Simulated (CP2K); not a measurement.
# GaCl3 (gallium trichloride (monomer)) at 3 levels

Aim: a comparison of 3 runs (B3LYP/6-31G*, PBE0/TZV2P-MOLOPT-PBE0-GTH, revPBE-D3(BJ)/TZV2P-MOLOPT-PBE-GTH) of GaCl3 (gallium trichloride (monomer)). 

The results are computed with CP2K 2026.2.

**Experimental background.**

**Q: Which species do the values describe?**
A: They describe the GaCl$_3$ monomer in the gas, a planar molecule of $D_{3h}$ symmetry [2]. The vapour can also hold the chlorine-bridged dimer Ga$_2$Cl$_6$, whose bond lengths and frequencies are different and should not be compared with these.

**Q: How long is the Ga–Cl bond?**
A: Gas electron diffraction gives $2.110$ Å, a compiled value [2]. Vibrational averaging makes a diffraction distance of this kind slightly longer than the equilibrium bond length, and the more so in a hot vapour, so a calculated equilibrium length should come out somewhat shorter.

**Q: What are the vibrational frequencies?**
A: Compiled values for the gaseous monomer are $382\ \mathrm{cm^{-1}}$ for $\nu_1$ ($A_1'$), $145\ \mathrm{cm^{-1}}$ for $\nu_2$ ($A_2''$), $450\ \mathrm{cm^{-1}}$ for $\nu_3$ ($E'$) and $128\ \mathrm{cm^{-1}}$ for $\nu_4$ ($E'$) [3]. All four are old values, and that for $\nu_3$ appears to be rounded, so it is the loosest guide of the set. They are observed frequencies, not harmonic ones.

**Q: What does photoelectron spectroscopy show?**
A: Six bands are listed for the gas, with positions that are vertical ionisation energies. Four are assigned to chlorine $\pi$ orbitals, at $11.96$, $12.30$, $12.44$ and $13.20$ eV, and two to $\sigma$ bonding orbitals, at $13.96$ and $16.44$ eV [1]. The second and third bands lie only $0.14$ eV apart, so their order is a delicate matter for a calculation.

**Q: How closely should a calculation match these numbers?**
A: As compiled values, they suit a check of the general structure, the order of the modes and the pattern of ionisation energies, rather than a fine test of method.

Sources

[1] a printed reference work, on photoelectron spectra of gaseous metal halides and oxides
[2] a printed reference work, on gas-phase structures of small inorganic molecules
[3] a printed reference work, on vibrational frequencies of planar XY3 molecules and ions

This is context; the session makes no direct comparison.

## (1) The molecule

GaCl3 has 4 atoms, charge 0, and is taken as a singlet. As SMILES, `[Cl][Ga]([Cl])[Cl]`. Geometry: relaxed at PBE0-D4/def2-TZVP.

Bond lengths: Cl1–Ga2 2.112 Å, Ga2–Cl3 2.112 Å, Ga2–Cl4 2.112 Å. Angles: Cl1–Ga2–Cl3 120.0°, Cl1–Ga2–Cl4 120.0°, Cl3–Ga2–Cl4 120.0°.

## (2) A single-point energy at B3LYP/6-31G(d) (spherical functions) (run 1)

run.inp reads:

```
&FORCE_EVAL
    METHOD Quickstep
    &DFT
        BASIS_SET_FILE_NAME ./6_31gs.basis
        POTENTIAL_FILE_NAME POTENTIAL
        &QS
            METHOD GAPW
            EPS_DEFAULT 1.0E-10
        &END
        &MGRID
            CUTOFF 280
            REL_CUTOFF 50
            NGRIDS 4
        &END
        &POISSON
            PERIODIC NONE
            POISSON_SOLVER WAVELET
        &END
        &SCF
            SCF_GUESS ATOMIC
            EPS_SCF 1.0E-07
            MAX_SCF 80
            ADDED_MOS 5
            &DIAGONALIZATION
                ALGORITHM STANDARD
            &END
            &MIXING
                METHOD DIRECT_P_MIXING
                ALPHA 0.4
            &END
        &END
        &XC
            &XC_FUNCTIONAL
                &HYB_GGA_XC_B3LYP
                &END
            &END
            &HF
                FRACTION 0.2
                &SCREENING
                    EPS_SCHWARZ 1.0E-10
                &END
                &MEMORY
                    MAX_MEMORY 1050
                &END
            &END
        &END
        &PRINT
            &MOMENTS
                PERIODIC F
                REFERENCE COM
                MAX_MOMENT 1
            &END
            &MO ON
                ENERGIES T
                OCCUPATION_NUMBERS T
                NDIGITS 6
                &EACH
                    QS_SCF 0
                &END
                ADD_LAST NUMERIC
            &END
            &LOWDIN ON
            &END
            &HIRSHFELD OFF
            &END
        &END
    &END
    &SUBSYS
        &CELL
            ABC 13.6 13.6 13.6
            PERIODIC NONE
        &END
        &COORD
            Cl     0.866700     0.371400     1.887500
            Ga     0.013800    -0.015100    -0.005100
            Cl    -0.090300    -1.995000    -0.731600
            Cl    -0.734700     1.578300    -1.171100
        &END
        &TOPOLOGY
            &CENTER_COORDINATES
            &END
        &END
        &KIND Cl
            BASIS_SET 6-31Gs
            POTENTIAL ALL
            LEBEDEV_GRID 194
            RADIAL_GRID 100
        &END
        &KIND Ga
            BASIS_SET 6-31Gs
            POTENTIAL ALL
            LEBEDEV_GRID 194
            RADIAL_GRID 100
        &END
    &END
&END

&GLOBAL
    PROJECT_NAME run
    RUN_TYPE ENERGY
    PRINT_LEVEL MEDIUM
&END
```

Command:

```bash
$ OMP_NUM_THREADS=1 cp2k.psmp run.inp > run.out
```

Log:

```text
CP2K| version string:                                       CP2K version 2026.2
[...]
 GLOBAL| Method name                                                        CP2K
[...]
 GLOBAL| Run type                                                         ENERGY
[...]
 DFT| Spin restricted Kohn-Sham (RKS) calculation                            RKS
 DFT| Multiplicity                                                             1
[...]
 DFT| Charge                                                                   0
[...]
 FUNCTIONAL| HYB_GGA_XC_B3LYP:
[...]
 QS| Method:                                                                GAPW
[...]
 QS| Density cutoff [a.u.]:                                                140.0
[...]
 QS| Relative density cutoff [a.u.]:                                        25.0
[...]
                             - Atoms:                                          4
[...]
                             - Spherical basis functions:                     86
[...]
 Number of electrons:                                                         82
[...]
     1 P_Mix/Diag. 0.40E+00   10.6     1.00832641     -3305.7604967330 -3.31E+03
[...]
    14 DIIS/Diag.  0.37E-07    3.2     0.00000006     -3305.3655629547 -5.46E-12
  *** SCF run converged in    14 steps ***
[...]
  Overlap energy of the core charge distribution:               0.00000016738216
  Self energy of the core charge distribution:              -1149.77849326093769
  Core Hamiltonian energy:                                  -2283.61492000234102
  Hartree energy:                                             161.71951915881255
  Exchange-correlation energy:                                -18.69539985035732
  Hartree-Fock Exchange energy:                               -31.23799883497733
[...]
                     Mulliken Population Analysis
 #  Atom  Element  Kind  Atomic population                           Net charge
       1     Cl       1         17.040548                             -0.040548
       2     Ga       2         30.878375                              0.121625
       3     Cl       1         17.040526                             -0.040526
       4     Cl       1         17.040550                             -0.040550
 # Total charge                             82.000000                 -0.000000
[...]
  Dipole moment [Debye]
    X= -0.3595791E-03 Y= -0.5427795E-04 Z= -0.1911711E-03  Total=      0.0004108
 ENERGY| Total FORCE_EVAL ( QS ) energy [hartree]          -3305.365562954737925
[...]
```

Wall time 55 s (1 thread of Arm Neoverse V2, shared host); peak memory 1.2 GiB.

## (3) A single-point energy at PBE0/TZV2P-MOLOPT-PBE0-GTH (core potential) (run 2)

calc.inp reads:

```
&GLOBAL
  PROJECT calc
  RUN_TYPE ENERGY
  PRINT_LEVEL MEDIUM
&END GLOBAL
&FORCE_EVAL
  METHOD QUICKSTEP
  &DFT
    BASIS_SET_FILE_NAME BASIS_MOLOPT_UZH
    BASIS_SET_FILE_NAME BASIS_ADMM_UZH
    POTENTIAL_FILE_NAME POTENTIAL_UZH
    &QS
      METHOD GPW
      EPS_DEFAULT 1.0E-10
    &END QS
    &MGRID
      CUTOFF 400
      REL_CUTOFF 50
      NGRIDS 4
    &END MGRID
    # isolated system
    &POISSON
      PERIODIC NONE
      POISSON_SOLVER WAVELET
    &END POISSON
    &SCF
      SCF_GUESS ATOMIC
      EPS_SCF 1.0E-06
      MAX_SCF 40
      &OT
        MINIMIZER DIIS
        PRECONDITIONER FULL_ALL
      &END OT
      &OUTER_SCF
        EPS_SCF 1.0E-06
        MAX_SCF 8
      &END OUTER_SCF
    &END SCF
    # exchange and correlation
    &XC
      &XC_FUNCTIONAL
        &PBE
          SCALE_X 0.75
          SCALE_C 1.0
        &END PBE
      &END XC_FUNCTIONAL
      &HF
        FRACTION 0.25
        &SCREENING
          EPS_SCHWARZ 1.0E-09
        &END SCREENING
        &MEMORY
          MAX_MEMORY 1050
        &END MEMORY
      &END HF
    &END XC
    &AUXILIARY_DENSITY_MATRIX_METHOD
      ADMM_TYPE ADMMS
      EXCH_CORRECTION_FUNC PBEX
    &END AUXILIARY_DENSITY_MATRIX_METHOD
    # extra output
    &PRINT
      &MOMENTS
        PERIODIC F
        REFERENCE COM
        MAX_MOMENT 1
      &END MOMENTS
      &MO_CUBES
        NLUMO 3
        NHOMO -1
        WRITE_CUBE F
      &END MO_CUBES
      &HIRSHFELD OFF
      &END HIRSHFELD
    &END PRINT
  &END DFT
  # atoms, cell and kinds
  &SUBSYS
    # box in angstrom
    &CELL
      ABC 13.6 13.6 13.6
      PERIODIC NONE
    &END CELL
    &COORD
      UNIT bohr
      Cl     1.6378256     0.7018443     3.5668581
      Ga     0.0260782    -0.0285349    -0.0096376
      Cl    -0.1706423    -3.7700036    -1.3825236
      Cl    -1.3883818     2.9825547    -2.2130583
    &END COORD
    &TOPOLOGY
      &CENTER_COORDINATES
      &END CENTER_COORDINATES
    &END TOPOLOGY
    &KIND Cl
      BASIS_SET ORB TZV2P-MOLOPT-PBE0-GTH-q7
      BASIS_SET AUX_FIT admm-tzp-q7
      POTENTIAL GTH-PBE0-q7
    &END KIND
    &KIND Ga
      BASIS_SET ORB TZV2P-MOLOPT-PBE0-GTH-q13
      BASIS_SET AUX_FIT admm-tzp-q13
      POTENTIAL GTH-PBE0-q13
    &END KIND
  &END SUBSYS
&END FORCE_EVAL
```

Command:

```bash
$ OMP_NUM_THREADS=1 cp2k.psmp calc.inp > calc.out
```

Log (excerpt; [...] marks lines left out):

```text
CP2K| version string:                                       CP2K version 2026.2
[...]
 GLOBAL| Method name                                                        CP2K
[...]
 GLOBAL| Run type                                                         ENERGY
[...]
 DFT| Spin restricted Kohn-Sham (RKS) calculation                            RKS
 DFT| Multiplicity                                                             1
[...]
 DFT| Charge                                                                   0
[...]
 FUNCTIONAL| PBE:
 QS| Method:                                                                 GPW
[...]
 QS| Density cutoff [a.u.]:                                                200.0
[...]
 QS| Relative density cutoff [a.u.]:                                        25.0
[...]
                             - Atoms:                                          4
[...]
                             - Spherical basis functions:                    128
[...]
 Number of electrons:                                                         34
[...]
     1 OT DIIS     0.15E+00    9.8     0.12464109      -118.4507576968 -1.18E+02
[...]
    20 OT DIIS     0.15E+00    7.4     0.00000098      -120.4414253938 -3.29E-10
  *** SCF run converged in    20 steps ***
[...]
  Overlap energy of the core charge distribution:               0.00000003050883
  Self energy of the core charge distribution:               -197.97840551193664
  Core Hamiltonian energy:                                     51.64975256105099
  Hartree energy:                                              44.45699975979942
  Exchange-correlation energy:                                -14.61940741344820
  Hartree-Fock Exchange energy:                                -3.95036481977600
  Total energy:                                              -120.44142539380161
[...]
                     Mulliken Population Analysis
 #  Atom  Element  Kind  Atomic population                           Net charge
       1     Cl       1          7.331985                             -0.331985
       2     Ga       2         12.004568                              0.995432
       3     Cl       1          7.331795                             -0.331795
[...]
  Dipole moment [Debye]
    X=  0.5990651E-05 Y=  0.3466097E-03 Z=  0.2960288E-03  Total=      0.0004559
[...]
 HOMO - LUMO gap [eV] :    7.303178
 ENERGY| Total FORCE_EVAL ( QS ) energy [hartree]           -120.441425393801609
[...]
```

It took 2.7 min on 1 thread of Arm Neoverse V2, shared host; peak memory 2.3 GiB.

## (4) The energy at revPBE-D3(BJ)/TZV2P-MOLOPT-PBE-GTH (core potential) (run 3)

molecule.inp reads:

```
&GLOBAL
 PROJECT molecule
 RUN_TYPE ENERGY
 PRINT_LEVEL MEDIUM
&END
&FORCE_EVAL
 METHOD QUICKSTEP
 &DFT
  BASIS_SET_FILE_NAME BASIS_MOLOPT_UZH
  POTENTIAL_FILE_NAME POTENTIAL_UZH
  &QS
   METHOD GPW
   EPS_DEFAULT 1.0E-10
  &END
  ! real-space grids
  &MGRID
   CUTOFF 400
   REL_CUTOFF 50
   NGRIDS 4
  &END
  ! cluster boundary conditions
  &POISSON
   PERIODIC NONE
   POISSON_SOLVER WAVELET
  &END
  &SCF
   SCF_GUESS ATOMIC
   EPS_SCF 1.0E-06
   MAX_SCF 40
   &OT
    MINIMIZER DIIS
    PRECONDITIONER FULL_ALL
   &END
   &OUTER_SCF
    EPS_SCF 1.0E-06
    MAX_SCF 10
   &END
  &END
  &XC
   &XC_FUNCTIONAL
    &PBE
     PARAMETRIZATION REVPBE
    &END
   &END
   &VDW_POTENTIAL
    POTENTIAL_TYPE PAIR_POTENTIAL
    &PAIR_POTENTIAL
     TYPE DFTD3(BJ)
     PARAMETER_FILE_NAME dftd3.dat
     REFERENCE_FUNCTIONAL revPBE
     R_CUTOFF 15
    &END
   &END
  &END
  ! extra output
  &PRINT
   &MOMENTS
    PERIODIC F
    REFERENCE COM
    MAX_MOMENT 1
   &END
   &MO_CUBES
    NLUMO 3
    NHOMO -1
    WRITE_CUBE F
   &END
   &HIRSHFELD OFF
   &END
  &END
 &END
 ! atoms, cell and kinds
 &SUBSYS
  &CELL
   ABC 13.6 13.6 13.6
   PERIODIC NONE
  &END
  &COORD
   Cl     0.866700     0.371400     1.887500
   Ga     0.013800    -0.015100    -0.005100
   Cl    -0.090300    -1.995000    -0.731600
   Cl    -0.734700     1.578300    -1.171100
  &END
  &TOPOLOGY
   &CENTER_COORDINATES
   &END
  &END
  &KIND Cl
   BASIS_SET TZV2P-MOLOPT-PBE-GTH-q7
   POTENTIAL GTH-PBE-q7
  &END
  &KIND Ga
   BASIS_SET TZV2P-MOLOPT-PBE-GTH-q13
   POTENTIAL GTH-PBE-q13
  &END
 &END
&END
```

Command:

```bash
$ OMP_NUM_THREADS=1 cp2k.psmp -i molecule.inp > molecule.out 2>&1
```

Log (excerpt; [...] marks lines left out):

```text
CP2K| version string:                                       CP2K version 2026.2
[...]
 GLOBAL| Method name                                                        CP2K
[...]
 GLOBAL| Run type                                                         ENERGY
[...]
 DFT| Spin restricted Kohn-Sham (RKS) calculation                            RKS
 DFT| Multiplicity                                                             1
[...]
 DFT| Charge                                                                   0
[...]
 FUNCTIONAL| PBE:
[...]
 QS| Method:                                                                 GPW
[...]
 QS| Density cutoff [a.u.]:                                                200.0
[...]
 QS| Relative density cutoff [a.u.]:                                        25.0
[...]
                             - Atoms:                                          4
[...]
                             - Spherical basis functions:                    128
[...]
 Number of electrons:                                                         34
[...]
     1 OT DIIS     0.15E+00    5.5     0.07801437      -118.5198904203 -1.19E+02
[...]
    24 OT DIIS     0.15E+00    4.7     0.00000078      -119.7427055207 -7.68E-11
  *** SCF run converged in    24 steps ***
[...]
  Overlap energy of the core charge distribution:               0.00000002907419
  Self energy of the core charge distribution:               -198.39891052753438
  Core Hamiltonian energy:                                     52.46348195239059
  Hartree energy:                                              45.24013226536705
  Exchange-correlation energy:                                -19.03782634873223
  Dispersion energy:                                           -0.00958289128639
  Total energy:                                              -119.74270552072116
[...]
                     Mulliken Population Analysis
 #  Atom  Element  Kind  Atomic population                           Net charge
       1     Cl       1          7.317935                             -0.317935
       2     Ga       2         12.047225                              0.952775
       3     Cl       1          7.317669                             -0.317669
[...]
  Dipole moment [Debye]
    X=  0.4317132E-03 Y=  0.5784084E-03 Z=  0.1349558E-02  Total=      0.0015304
[...]
 HOMO - LUMO gap [eV] :    4.987782
 ENERGY| Total FORCE_EVAL ( QS ) energy [hartree]           -119.742705520721159
[...]
```

It took 1.9 min on 1 thread of Arm Neoverse V2, shared host; peak memory 1.9 GiB.

## (5) The series

```
run                                                level  core potential  scheme   energy (Eh)  dipole moment (D)  HOMO energy (eV)  LUMO energy (eV)  wall time
  1                   B3LYP/6-31G* (spherical functions)            none    GAPW  -3305.365563               0.00             -9.12             -2.41       55 s
  2          PBE0/TZV2P-MOLOPT-PBE0-GTH (core potential)        GTH-PBE0     GPW   -120.441425               0.00             -9.49             -2.18    2.7 min
  3  revPBE-D3(BJ)/TZV2P-MOLOPT-PBE-GTH (core potential)         GTH-PBE     GPW   -119.742706               0.00             -8.00             -3.02    1.9 min
```

## (6) What came out

| quantity | value |
| --- | --- |
| run 3: total energy | -119.74271 Eh |
| run 3: dipole moment | 0.00 D |
| run 3: HOMO energy | -8.00 eV |
| run 3: LUMO energy | -3.02 eV |
| run 3: HOMO–LUMO gap | 4.99 eV |
| run 3: dispersion energy | -25.16 kJ/mol |

In words: The HOMO–LUMO gap runs from 4.99 eV (revPBE-D3(BJ)/TZV2P-MOLOPT-PBE-GTH) to 7.30 eV (PBE0/TZV2P-MOLOPT-PBE0-GTH). The two ends differ in method and basis. Totals of different functionals can't be ranked against each other. Some runs of one species differ in core potentials or relativity; totals across that change don't compare. All runs together took 5.6 min, the longest 2.7 min.
